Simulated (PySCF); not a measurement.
# PF5 (pentafluorophosphorane): levels of theory compared

We compute a comparison of 6 runs (HF/STO-3G, B3LYP/6-31G*, B3LYP/cc-pVDZ, BHLYP/cc-pVDZ, wB97M-V/cc-pVDZ, CCSD(T)/cc-pVDZ) of PF5 (pentafluorophosphorane). The job is set up through a Python script.

Program for the calculation: PySCF 2.14.0.

3 further runs of the same task are left out: 3 set aside as unsound or not needed.

**What is known from experiment.**

Phosphorus pentafluoride is a trigonal bipyramidal molecule with two axial and three equatorial fluorine atoms; the values below are compiled ones for the gas. Gas electron diffraction gives P–F distances of $1.577\ \text{Å}$ for the axial bonds and $1.534\ \text{Å}$ for the equatorial bonds [6], a difference of $0.043\ \text{Å}$.

The vibrational fundamentals include $\nu_1 = 816\ \text{cm}^{-1}$ and $\nu_3 = 947\ \text{cm}^{-1}$ [1]. The average dipole polarizability in the ground state is $6.10 \times 10^{-24}\ \text{cm}^3$ [5]. Against a static calculation, vibrational averaging lengthens the diffraction distances slightly, anharmonicity lowers the stretching fundamentals by roughly 1%, and any vibrational part of the polarizability adds to the electronic part.

The $^{19}\text{F}$ NMR shift is $-72\ \text{ppm}$ relative to $\text{CFCl}_3$ [7]. Axial and equatorial fluorines exchange rapidly on the NMR timescale, so this shift is an average over both kinds of site.

For the standard enthalpy of formation of the gas from the elements, reference works give $-1594.4\ \text{kJ/mol}$ [4], $-1593\ \text{kJ/mol}$ [3] and an older value of $-1576.95\ \text{kJ/mol}$ [2]. The last is less negative than the first by $17.45\ \text{kJ/mol}$, which is close to the enthalpy difference between white and red phosphorus. The two figures may therefore refer to different forms of the element, and a calculated enthalpy should be compared with them only after the reference form has been matched.

Sources

[1] a printed reference work, on rotational constants, vibrational frequencies and rotation barriers of molecules
[2] a printed reference work, on standard thermochemical data of inorganic and organic substances
[3] a printed reference work, on group V pentafluorides as organic fluorinating agents
[4] a printed reference work, on standard thermochemical data of inorganic substances
[5] a printed reference work, on average electric dipole polarizabilities of molecules
[6] a printed reference work, on gas-phase molecular structures of inorganic molecules
[7] a printed reference work, on NMR chemical shifts and coupling constants of heteronuclei

The runs below aren't set against these values.

## 1. Starting point

The species is PF5 (6 atoms), meant as a singlet with charge 0. As SMILES, `FP(F)(F)(F)F`. The coordinates come from a GFN2-xTB relaxation.

Bond lengths: F1–P2 1.559 Å, P2–F3 1.559 Å, P2–F4 1.589 Å, P2–F5 1.559 Å, P2–F6 1.589 Å. Angles: F1–P2–F3 120.1°, F1–P2–F4 90.0°, F1–P2–F5 119.9°, F1–P2–F6 89.9°, F3–P2–F4 90.0°, F3–P2–F5 120.0°, F3–P2–F6 90.0°, F4–P2–F5 90.0°, F4–P2–F6 179.9°, F5–P2–F6 90.0°.

## 2. A single-point energy at HF/STO-3G (run 1)

File calc.py:

```python
# FP(F)(F)(F)F
from pyscf import gto

molecule = gto.M(
    atom=[
    ('F', (-0.028740, -1.201520, 0.992810)),
    ('P', (-0.000680, 0.000150, -0.000180)),
    ('F', (-1.328670, 0.538480, -0.615080)),
    ('F', (0.154780, -1.010300, -1.217270)),
    ('F', (1.358380, 0.664300, -0.378660)),
    ('F', (-0.155070, 1.008900, 1.218380)),
],
    basis='sto-3g',
    verbose=3,
    max_memory=1860,
)

mf = molecule.RHF()
mf.conv_tol = 1e-10
mf.kernel()
if not mf.converged:
    mf = mf.newton().run(mf.mo_coeff, mf.mo_occ)

e_tot = mf.e_tot
print('E = %.10f Eh' % e_tot)
```

Command:

```sh
$ OMP_NUM_THREADS=1 python calc.py
```

Log:

```text
converged SCF energy = -826.98562157354
E = -826.9856215735 Eh
```

Wall time 1.5 s (1 thread of Intel Xeon at 2.70GHz, shared host); peak memory 0.12 GiB.

## 3. A single-point energy at B3LYP/6-31G(d) (spherical functions) (run 2)

File run.py:

```python
from pyscf import gto, dft

mol = gto.M(
    atom='''
F     -0.028740    -1.201520     0.992810
P     -0.000680     0.000150    -0.000180
F     -1.328670     0.538480    -0.615080
F      0.154780    -1.010300    -1.217270
F      1.358380     0.664300    -0.378660
F     -0.155070     1.008900     1.218380
''',
    spin=0,
    max_memory=1860,
    verbose=3,
    basis='6-31g*',
)

mf = dft.RKS(mol, xc='b3lyp')
mf.conv_tol = 1e-10
mf.grids.level = 5
mf.kernel()
if not mf.converged:
    mf = mf.newton().run(mf.mo_coeff, mf.mo_occ)

e_tot = mf.e_tot
print('Final energy', e_tot)
```

Command:

```sh
$ OMP_NUM_THREADS=1 python run.py
```

Log:

```text
converged SCF energy = -840.667331357324
Final energy -840.6673313573236
```

Run time: 32 s. Hardware: 1 thread of Intel Xeon at 2.70GHz, shared host; peak memory 0.46 GiB.

Runs 3 to 5 aren't shown in full; the table further down has their settings and results.

## 4. The energy at CCSD(T)/cc-pVDZ (run 6)

File geometry.xyz:

```xyz
6

F     -0.028740    -1.201520     0.992810
P     -0.000680     0.000150    -0.000180
F     -1.328670     0.538480    -0.615080
F      0.154780    -1.010300    -1.217270
F      1.358380     0.664300    -0.378660
F     -0.155070     1.008900     1.218380
```

File calc.py:

```python
from pyscf import gto, scf, cc

mol = gto.M(
    atom='geometry.xyz',
    spin=0,
    basis='cc-pvdz',
    verbose=3,
    max_memory=1860,
)

hf = scf.RHF(mol)
hf.conv_tol = 1e-10
hf.kernel()
if not hf.converged:
    hf = hf.newton().run(hf.mo_coeff, hf.mo_occ)

mycc = cc.CCSD(hf, frozen=10)
mycc.kernel()
e_t = mycc.ccsd_t()
energy = mycc.e_tot + e_t
print('Final energy', energy)
```

Command:

```sh
$ OMP_NUM_THREADS=1 python calc.py
```

Log:

```text
converged SCF energy = -838.049575288947
E(CCSD) = -839.1139619093263  E_corr = -1.064386620378867
CCSD(T) correction = -0.0182594784066186
Final energy -839.132221387733
```

It took 48 s on 1 thread of Intel Xeon at 2.70GHz, shared host; peak memory 0.52 GiB.

## 5. The series

| run | level | integration grid | nlc grid | energy (Eh) | dipole moment (D) of the reference | HOMO energy (eV) | LUMO energy (eV) | wall time |
| --- | --- | --- | --- | --- | --- | --- | --- | --- |
| 1 | HF/STO-3G | – | – | -826.985622 | 0.01 | -10.89 | 11.10 | 1.5 s |
| 2 | B3LYP/6-31G* (spherical functions) | 5 | – | -840.667331 | 0.01 | -11.25 | 0.29 | 32 s |
| 3 | B3LYP/cc-pVDZ | 5 | – | -840.691441 | 0.01 | -11.37 | 0.13 | 21 s |
| 4 | BHLYP/cc-pVDZ | 5 | – | -840.506777 | 0.01 | -14.11 | 1.73 | 22 s |
| 5 | wB97M-V/cc-pVDZ | 5 | 1 | -840.565395 | 0.01 | -14.30 | 2.82 | 1.9 min |
| 6 | CCSD(T)/cc-pVDZ | – | – | -839.132221 | 0.01 | -18.00 | 5.27 | 48 s |

## 6. What came out

| quantity | value |
| --- | --- |
| run 6: total energy | -839.13222 Eh |
| run 6: dipole moment (Hartree–Fock density) | 0.01 D |
| run 6: HOMO energy (Hartree–Fock orbitals) | -18.00 eV |
| run 6: LUMO energy (Hartree–Fock orbitals) | 5.27 eV |
| run 6: HOMO–LUMO gap (Hartree–Fock orbitals) | 23.27 eV |
| run 6: correlation energy (10 core orbitals frozen) | -1082.6 mEh |
| run 6: (T) correction | -18.26 mEh |
| run 6: T1 diagnostic | 0.011 |

What this shows: Over runs 1, 2, 3, 4, 5 the HOMO–LUMO gap runs from 11.50 eV (B3LYP/cc-pVDZ) to 21.99 eV (HF/STO-3G). The two ends differ in method and basis. Totals of different functionals can't be ranked against each other. In run 1 the basis is minimal, so the values are rough. All runs together took 4 min, the longest 1.9 min.
